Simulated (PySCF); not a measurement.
# InCl (SMILES [Cl][In]) at r2SCAN/STO-3G

What is the vertical singlet–triplet gap of InCl at r2SCAN/STO-3G? The job is set up through a Python script.

Program for the calculation: PySCF 2.14.0.

7 further runs of the same task are left out: 7 set aside as unsound or not needed.

**Experimental background.**

These values, all taken from reference works, describe free InCl in the gas phase, not solid indium(I) chloride. In the ¹Σ ground state the bond length is 2.4012 Å [4]. Microwave spectroscopy gives Bₑ = 0.1090580 cm⁻¹ for ¹¹⁵In³⁵Cl in the X ¹Σ⁺ state [3], which corresponds to the same bond length. The harmonic wavenumber ωₑ of that state, from electronic band spectra, is 317.4 cm⁻¹ [3], to be compared with a computed harmonic value. In the excited A ³Π₀⁺ state the bond is shorter and stiffer: band spectra give rₑ = 2.333 Å, Bₑ = 0.1155 cm⁻¹ and ωₑ = 340.3 cm⁻¹ [3].

The dissociation energy D₀ of ¹¹⁵In³⁵Cl is given as 428 kJ/mol [1] and, from thermochemical data with spectroscopic evidence, as 4.44 eV [3], which is the same energy in other units. Another compilation gives 435 kJ/mol for the bond strength [2]. The difference of 7 kJ/mol is smaller than the effect of spin-orbit coupling, which lowers the separated atoms, chiefly indium, more than the molecule. A calculation that omits it overestimates the dissociation energy by roughly 20 kJ/mol (0.2 eV), before any other error.

The first ionisation energy is listed as 9.51 eV, a value that its source marks as less certain [6], while photoelectron spectroscopy gives a vertical value of 9.75 eV [3]. The latter is the one to set beside an energy difference computed at the geometry of the neutral molecule. In the ultraviolet, molecular absorption spectrometry uses a wavelength of 267.2 nm [5].

Microwave spectroscopy gives nuclear quadrupole coupling constants e²Qq of −657 MHz at indium and −13.7 MHz at chlorine [7]. A second compilation lists 657.48 MHz for ¹¹⁵In [8], which matches the microwave result in magnitude but not in sign, and is best read as a magnitude. The chlorine coupling is far weaker than in a free chlorine atom, as expected for a strongly ionic bond.

Sources

[1] a printed reference work, on Group 13 diatomic hydrides and halides
[2] a printed reference work, on melting points, boiling points and bond dissociation energies
[3] a printed reference work, on spectroscopic constants of diatomic indium halides
[4] a printed reference work, on bond properties of heteronuclear diatomic molecules
[5] a printed reference work, on molecular absorption spectrometry of diatomic metal halides
[6] a printed reference work, on gas-phase ionization energies and ion thermochemistry of chlorine compounds
[7] a printed reference work, on nuclear quadrupole coupling in group III compounds
[8] a printed reference work, on nuclear quadrupole resonance data for metal compounds

The runs below aren't set against these values.

## 1. Starting point

InCl: 2 atoms, total charge 0, spin state singlet. SMILES: `[Cl][In]`. Geometry: relaxed at PBE0-D4/def2-TZVP.

Bond lengths: Cl1–In2 2.414 Å.

## 2. The energy at r2SCAN/STO-3G

The input, run.py:

```python
from pyscf import gto, dft

mol = gto.Mole()
mol.atom = '''
Cl     0.000000     0.000000    -0.026324
In     0.000000     0.000000     4.534568
'''
mol.max_memory = 1860
mol.charge = 0
mol.unit = 'bohr'
mol.basis = 'sto-3g'
mol.verbose = 3
mol.build()

mf = dft.RKS(mol, xc='r2scan')
mf.conv_tol = 1e-10
mf.grids.level = 5
mf.kernel()
if not mf.converged:
    mf = mf.newton().run(mf.mo_coeff, mf.mo_occ)

e_tot = mf.e_tot
print('E = %.10f Eh' % e_tot)
```

Command:

```
OMP_NUM_THREADS=1 python run.py
```

Standard output:

```text
converged SCF energy = -6140.25209352145
E = -6140.2520935214 Eh
```

Run time: 3.9 s. Hardware: 1 thread of Arm Neoverse V1, shared host; peak memory 0.24 GiB.

## 3. The triplet, same level

The input, job.py:

```python
from pyscf import gto, dft

system = gto.M(
    atom='''
Cl     0.000000     0.000000    -0.013930
In     0.000000     0.000000     2.399590
''',
    verbose=3,
    basis='sto-3g',
    max_memory=1860,
    spin=2,
    charge=0,
)

mf = dft.UKS(system, xc='r2scan')
mf.grids.level = 5
mf.conv_tol = 1e-10
mf.kernel()
if not mf.converged:
    mf = mf.newton().run(mf.mo_coeff, mf.mo_occ)

e_final = mf.e_tot
print(f'total energy: {e_final:.8f} hartree')
```

Command:

```
OMP_NUM_THREADS=1 python job.py
```

Standard output:

```text
WARN: HOMO -0.378745080585003 >= LUMO -0.538402277044537

WARN: HOMO 0.0171417208541481 >= LUMO -0.0400999229588705

WARN: HOMO -0.00452793153575098 >= LUMO -0.0702524947938892

WARN: HOMO 0.00248875048350886 >= LUMO -0.0602300406501637

WARN: HOMO 0.00311306796960012 >= LUMO -0.0550228611880239

WARN: HOMO 0.00320949328548184 >= LUMO -0.054810904745331

WARN: HOMO 0.00318321657979354 >= LUMO -0.0547826752405252

WARN: HOMO 0.00317844085822205 >= LUMO -0.0547829554768194

WARN: HOMO 0.00317861417391366 >= LUMO -0.0547833186985773

WARN: HOMO 0.00317863115483794 >= LUMO -0.0547833486368939

WARN: HOMO 0.00317863108117916 >= LUMO -0.0547833524220395

WARN: HOMO 0.00317863184714554 >= LUMO -0.0547833504409925

WARN: HOMO 0.00317863320645284 >= LUMO -0.054783349297829

converged SCF energy = -6140.14923093733  <S^2> = 2.0030006  2S+1 = 3.0019997
total energy: -6140.14923094 hartree
```

Run time: 9 s. Hardware: 1 thread of Arm Neoverse V1, shared host; peak memory 0.24 GiB.

## 4. Outcome

Level: r2SCAN/STO-3G.

| quantity | value |
| --- | --- |
| singlet: total energy | -6140.25209 Eh |
| singlet: dipole moment | 3.03 D |
| singlet: HOMO energy | -2.60 eV |
| singlet: LUMO energy | 1.17 eV |
| singlet: HOMO–LUMO gap | 3.77 eV |
| triplet: total energy | -6140.14923 Eh |
| triplet: dipole moment | 4.22 D |
| triplet: HOMO energy (highest over α and β) | 0.09 eV |
| triplet: ⟨S²⟩ | 2.003 |
| vertical energy of the triplet above the singlet | 2.799 eV |

In words: At this shape the triplet lies 2.80 eV (65 kcal/mol) above the singlet. In a minimal basis such a difference can be off by several eV, whatever the method. Relativity is left out (singlet) although the molecule holds a heavy atom. Relativity is left out (triplet) although the molecule holds a heavy atom.
